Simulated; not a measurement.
# SnSe2: the cell at several levels of theory

Cell and atoms of SnSe2 in the CdI2 structure are relaxed in turn with PBE-D3(BJ) and r2SCAN+rVV10.

Code: an electronic-structure code. PAW datasets, plane waves, zero pressure. Spin-unpolarised throughout; all numbers are computed.

**The experiment to reproduce.**

A printed reference work, data compilation reports, for a bulk crystal of SnSe2: lattice constant a 3.811 Å; lattice constant c 6.137 Å.

The results are compared with them further down.

## 1. The cell

It is trigonal, P-3m1 (No. 164); a = 3.855 Å, c = 6.103 Å in the conventional setting, 26.17 Å³ an atom. Around Sn lie 6 Se at 2.72 Å; around Se lie 3 Sn at 2.72 Å.

Coordinates:

Space group P-3m1 (No. 164). a = 3.855 Å, b = 3.855 Å, c = 6.103 Å, α = 90.00°, β = 90.00°, γ = 120.00°
```csv
atom,site,symmetry,x,y,z
Sn,1a,-3m.,0.0000,0.0000,0.0000
Se,2d,3m.,0.3333,0.6667,0.2567
```

## 2. PBE-D3(BJ): cell and atoms

input.yaml

```yaml
crystal:
  lattice:
    - [3.85456586, 0.0, 0.0]
    - [-1.92728293, 3.3381519553, 0.0]
    - [0.0, 0.0, 6.102513382]
  atoms:
    - { symbol: Sn, position: [0.0, 0.0, 0.0] }
    - { symbol: Se, position: [0.3333333333, 0.6666666667, 0.2566576414] }
    - { symbol: Se, position: [0.6666666667, 0.3333333333, 0.7433423586] }
kpoints:
  mp_grid: { grid: [12, 12, 4] }
hamiltonian:
  xc: pbe
  dispersion: d3bj
scf:
  occupations: { method: fermi_dirac, width: 0.02 }
relax:
  f_tol: 0.005
  cell: {}
```

Run with:

```sh
dft run input.yaml --threads 2 --pin off --max-ram 2211MiB --backend cpu --events-out ev --progress --plain --runs-dir out
```

Output (excerpt; [...] marks lines left out):

```text
Warning: RAYON_NUM_THREADS=2 ignored (pool sized by the plan → 2); use --threads N
[...]
Pseudopotentials: kind: paw
Pseudopotential: Sn, paw, valence charge 14, recommended cutoff 420 eV (normal), Sn.paw
Pseudopotential: Se, paw, valence charge 16, recommended cutoff 420 eV (normal), Se.paw
Functional definition: PBE
[...]
Crystal: 3 atoms, lattice volume = 78.522 Å³
Basis set: ecut = 420 eV, 1521 PW (Γ), exchange–correlation on 54×54×90 points (8 copies of the dense FFT grid, shifted against one another)
Bands: 28, of which v1, the nominal top of the filled ones, is band 23 counted from 1 (22 counted from 0)
Symmetry: 12 space group operations
Space group: P-3m1 (ITA 164), of the structure as read, at distance tolerance 4.3e-5 Å
k-points: 69 of 576
[...]
SCF iter   1: F=—  HF=-16964.413923 eV  |F-HF|=—  |Δ(HF+E_count)|=         —  Δρ=1.58e-3  dr2=2.85e-3  ethr=1.77e-3  ⟨swp⟩=6.8  Hψ=8719  notcnv=0
[...]
relax step   1: F+E_penalty+E_count = -16964.41297707 eV  Δ(F+E_penalty+E_count) = +0.000e0 eV  max|allowed force component| = 2.511e-1 eV/Å  Δτ_max = 0.0000 Å  P = +0.189 GPa  Ω = 78.522 Å³  (6 SCF iters, dr2 threshold 1.00e-7 eV, accepted)
[...]
relax step   5: F+E_penalty+E_count = -16964.42383623 eV  Δ(F+E_penalty+E_count) = -6.339e-5 eV  max|allowed force component| = 1.923e-3 eV/Å  Δτ_max = 0.0021 Å  P = +0.022 GPa  Ω = 76.622 Å³  energy of the carried Pulay correction = +4.132e-4 eV  (5 SCF iters, dr2 threshold 1.40e-8 eV, accepted)
[...]
relax step   6: F+E_penalty+E_count = -16964.42344811 eV  Δ(F+E_penalty+E_count) = +3.881e-4 eV  max|allowed force component| = 2.131e-3 eV/Å  Δτ_max = 0.0000 Å  P = +0.020 GPa  Ω = 76.622 Å³  stress off target by 2.66e-2 GPa  SCF on the basis re-selected at this cell (its energy is not [...]
SCF converged after 5 iterations
Free energy (F): -16964.423448 eV
[...]
E sigma→0 (E₀):  -16964.423448 eV
Entropy (-TS):   -0.000000 eV (-0.000 meV/atom)
Fermi energy:    8.675923 eV
[...]
--- Forces (eV/Å), atoms counted from 1 ---
  atom   1  Sn     0.00000000     0.00000000     0.00000000
  atom   2  Se     0.00000000     0.00000000     0.00213096
  atom   3  Se     0.00000000    -0.00000000    -0.00213096
[...]
--- Stress (GPa, compression-positive) ---
        0.026589      -0.000000       0.000000
        0.000000       0.026589      -0.000000
        0.000000      -0.000000       0.006818
  P = ⅓ Tr σ = 0.0200 GPa (0.200 kbar)
--- Relaxed structure (5 steps of the walk, 4 accepted, 1 SCFs on fresh bases) ---
  F+E_penalty+E_count = -16964.42344811 eV   max|allowed force component| = 2.131e-3 eV/Å   (the final SCF, on the basis selected at the relaxed cell)
  cell:  # Å, volume = 76.6221 Å³
    - [3.8388265566758406, 0.0, 6.934457802840444e-34]
    - [-1.9194132783379203, 3.324521318803621, -2.748889537634441e-33]
    - [1.0978570110325276e-33, -2.9276186960867417e-33, 6.003806672776306]
  atoms:
    - { symbol: Sn, position: [7.905534726286613e-35, -7.852861947632785e-35, 8.236092143148846e-84] }
    - { symbol: Se, position: [0.3333333333333333, 0.6666666666666666, 0.2655428870110872] }
    - { symbol: Se, position: [0.6666666666666666, 0.3333333333333333, 0.7344571129889128] }
```

It took 22 s on 2 threads of Arm Neoverse V1, shared host; peak memory 0.44 GiB.

The path of the relaxation:

| step | energy change (meV/atom) | largest force (eV/Å) | pressure (GPa) | volume (Å³/atom) |
| --- | --- | --- | --- | --- |
| 1 | 0.0 | 0.2511 | 0.19 | 26.174 |
| 2* | 28.2 | 0.7730 | -0.53 | 24.555 |
| 3 | -3.5 | 0.0139 | -0.10 | 25.655 |
| 4 | -3.6 | 0.0036 | -0.01 | 25.576 |
| 5 | -3.6 | 0.0019 | 0.02 | 25.541 |
| 6 | -3.5 | 0.0021 | 0.02 | 25.541 |

A star marks a trial step that the optimiser took back.

Step 6 solves the same cell on a plane-wave basis chosen anew, so the energy can jump there without a move.

The table lists every geometry solved, with passes on a fresh basis, whose energies don't compare exactly with the rows above.

|  | before | after | change |
| --- | --- | --- | --- |
| a (Å) | 3.855 | 3.839 | -0.41 % |
| c (Å) | 6.103 | 6.004 | -1.62 % |
| volume (Å³/atom) | 26.174 | 25.541 | -2.42 % |
| shortest distance (Å) | 2.721 | 2.730 | +0.32 % |
| space group | P-3m1 | P-3m1 | same |

## 3. r2SCAN+rVV10: cell and atoms

It starts from the cell of step 2.

input.yaml

```yaml
crystal:
  lattice:
    - [3.8388265567, 0.0, 0.0]
    - [-1.9194132783, 3.3245213188, 0.0]
    - [0.0, 0.0, 6.0038066728]
  atoms:
    - { symbol: Sn, position: [0.0, 0.0, 0.0] }
    - { symbol: Se, position: [0.3333333333, 0.6666666667, 0.265542887] }
    - { symbol: Se, position: [0.6666666667, 0.3333333333, 0.734457113] }
kpoints:
  mp_grid: { grid: [12, 12, 4] }
hamiltonian:
  xc: r2scan
  dispersion: rvv10
scf:
  occupations: { method: fermi_dirac, width: 0.02 }
relax:
  f_tol: 0.005
  cell: {}
output:
  write_density: true
  write_potential: true
  elf: true
  volumetric_format: npy
```

Run with:

```sh
dft run input.yaml --threads 2 --pin off --max-ram 2211MiB --backend cpu --events-out ev --progress --plain --runs-dir out
```

Output (excerpt; [...] marks lines left out):

```text
Warning: RAYON_NUM_THREADS=2 ignored (pool sized by the plan → 2); use --threads N
[...]
Pseudopotentials: kind: paw
Pseudopotential: Sn, paw, valence charge 14, recommended cutoff 500 eV (meta_gga), Sn.paw
Pseudopotential: Se, paw, valence charge 16, recommended cutoff 500 eV (meta_gga), Se.paw
Functional definition: r2SCAN+rVV10
[...]
Crystal: 3 atoms, lattice volume = 76.622 Å³
Basis set: ecut = 500 eV, 1911 PW (Γ), exchange–correlation on 128×128×200 points (64 copies of the dense FFT grid, shifted against one another)
Bands: 28, of which v1, the nominal top of the filled ones, is band 23 counted from 1 (22 counted from 0)
Symmetry: 12 space group operations
Space group: P-3m1 (ITA 164), of the structure as read, at distance tolerance 4.2e-5 Å
k-points: 69 of 576
[...]
rVV10 density: all electrons in the spheres
[...]
  atom   3  Se    -0.00000000     0.00000000    -0.00393386
[...]
--- Stress (GPa, compression-positive) ---
        0.025583      -0.000000      -0.000000
        0.000000       0.025583      -0.000000
       -0.000000      -0.000000       0.044667
  P = ⅓ Tr σ = 0.0319 GPa (0.319 kbar)
--- Band table (eV; the first three rows and the last of 69) ---
[...]
--- Relaxed structure (5 steps of the walk, 4 accepted, 1 SCFs on fresh bases) ---
  F+E_penalty+E_count = -16991.64789074 eV   max|allowed force component| = 3.934e-3 eV/Å   (the final SCF, on the basis selected at the relaxed cell)
  cell:  # Å, volume = 78.9063 Å³
    - [3.8251491970355858, -2.8764698149193663e-11, 1.241121344976242e-17]
    - [-1.9125745984928821, 3.312676377912847, -4.137071149896864e-18]
    - [1.94107561326415e-17, 3.735601759343447e-18, 6.227081498952117]
  atoms:
    - { symbol: Sn, position: [1.0296703294178279e-34, 3.922414511699175e-35, 0.0] }
    - { symbol: Se, position: [0.3333333333333333, 0.6666666666666667, 0.25307810843461664] }
    - { symbol: Se, position: [0.6666666666666666, 0.3333333333333333, 0.7469218915653834] }
```

Wall time 74 s (2 threads of Arm Neoverse V1, shared host); peak memory 0.74 GiB.

Ionic steps:

| step | energy change (meV/atom) | largest force (eV/Å) | pressure (GPa) | volume (Å³/atom) |
| --- | --- | --- | --- | --- |
| 1 | 0.0 | 0.2992 | -0.51 | 25.541 |
| 2* | 34.5 | 0.9997 | 1.78 | 27.280 |
| 3 | -5.2 | 0.0070 | -0.20 | 26.131 |
| 4 | -5.9 | 0.0200 | -0.01 | 26.237 |
| 5 | -6.1 | 0.0041 | 0.03 | 26.302 |
| 6 | -6.1 | 0.0039 | 0.03 | 26.302 |

A star marks a trial step that the optimiser took back.

The table lists every geometry solved, with passes on a fresh basis, whose energies don't compare exactly with the rows above.

|  | before | after | change |
| --- | --- | --- | --- |
| a (Å) | 3.839 | 3.825 | -0.36 % |
| c (Å) | 6.004 | 6.227 | +3.72 % |
| volume (Å³/atom) | 25.541 | 26.302 | +2.98 % |
| shortest distance (Å) | 2.730 | 2.713 | -0.63 % |
| space group | P-3m1 | P-3m1 | same |

Density in a lattice plane of the grid's cell (edges 3.83 and 6.23 Å, at 0.000 of the third edge), which holds Sn.

Ten even steps from '0' (0.01 e/Å³) to '9' (16.84 e/Å³):
```
64100000000014
11000000000001
00000000000000
00000000000000
00000000000000
00000000000000
00000000000000
00000000000000
00000000000000
00000000000000
00000000000000
00000000000000
00000000000000
00000000000000
00000000000000
00000000000000
00000000000000
11000000000001
64100000000014
96200000000026
```
Columns run along the first of these edges and rows up along the second, over one cell in 14 and 20 even steps from the bottom left corner. Atoms in the plane (fractional): Sn at (0.00, 0.00).

ELF in the same plane.

Ten even steps from ' ' (0.00) to '@' (0.73):
```
    ::--------::--------::  
..::----==++++++++++==----::
------==**##%%%%%%##**==----
::::--++##%%@@@@@@%%##++--::
....::++##@@@@@@@@@@##++::..
    ..==##@@@@@@@@@@##==..  
      --**%%@@@@@@%%**--    
      ..--++######++--..    
        ....::::::....      
                            
        ....::::::....      
      ..--++######++--..    
      --**%%@@@@@@%%**--    
    ..==##@@@@@@@@@@##==..  
....::++##@@@@@@@@@@##++::..
::::--++##%%@@@@@@%%##++--::
------==**##%%%%%%##**==----
..::----==++++++++++==----::
    ::--------::--------::  
    ..----::......::----..  
```
Columns run along the first of these edges and rows up along the second, over one cell in 14 and 20 even steps from the bottom left corner. Atoms in the plane (fractional): Sn at (0.00, 0.00).

Both are smooth fields of the valence electrons: close to the nuclei they are not physical.

The highest ELF values outside the cores: 0.87 beside Se, off the lines to its neighbours, 1.0 Å from Se; 0.81 on the Se–Sn line, 1.0 Å from Se.

## 4. The cells side by side

| level | a (Å) | c (Å) | volume (Å³/atom) | space group | SCF geometries |
| --- | --- | --- | --- | --- | --- |
| PBE-D3(BJ) | 3.839 | 6.004 | 25.541 | P-3m1 | 6 |
| r2SCAN+rVV10 | 3.825 | 6.227 | 26.302 | P-3m1 | 6 |

In words: The first relaxation changed the volume by -2.4 % from the start. The volume runs from PBE-D3(BJ) (least) to r2SCAN+rVV10 (most), a spread of 3.0 %, or 1.0 % in length if all axes shared it alike. A measured a is 3.811 Å (a printed reference work, data compilation); the misses are PBE-D3(BJ) +0.7 %, r2SCAN+rVV10 +0.4 %. 1 more, off the median of the measured values, is set aside. A measured c is 6.137 Å (a printed reference work, data compilation); the misses are PBE-D3(BJ) -2.2 %, r2SCAN+rVV10 +1.5 %. 2 values of this kind are on record (6.12 to 6.137 Å); this one was drawn at random. The calculation is for a static lattice, without the thermal expansion and zero-point motion that a measured cell holds.
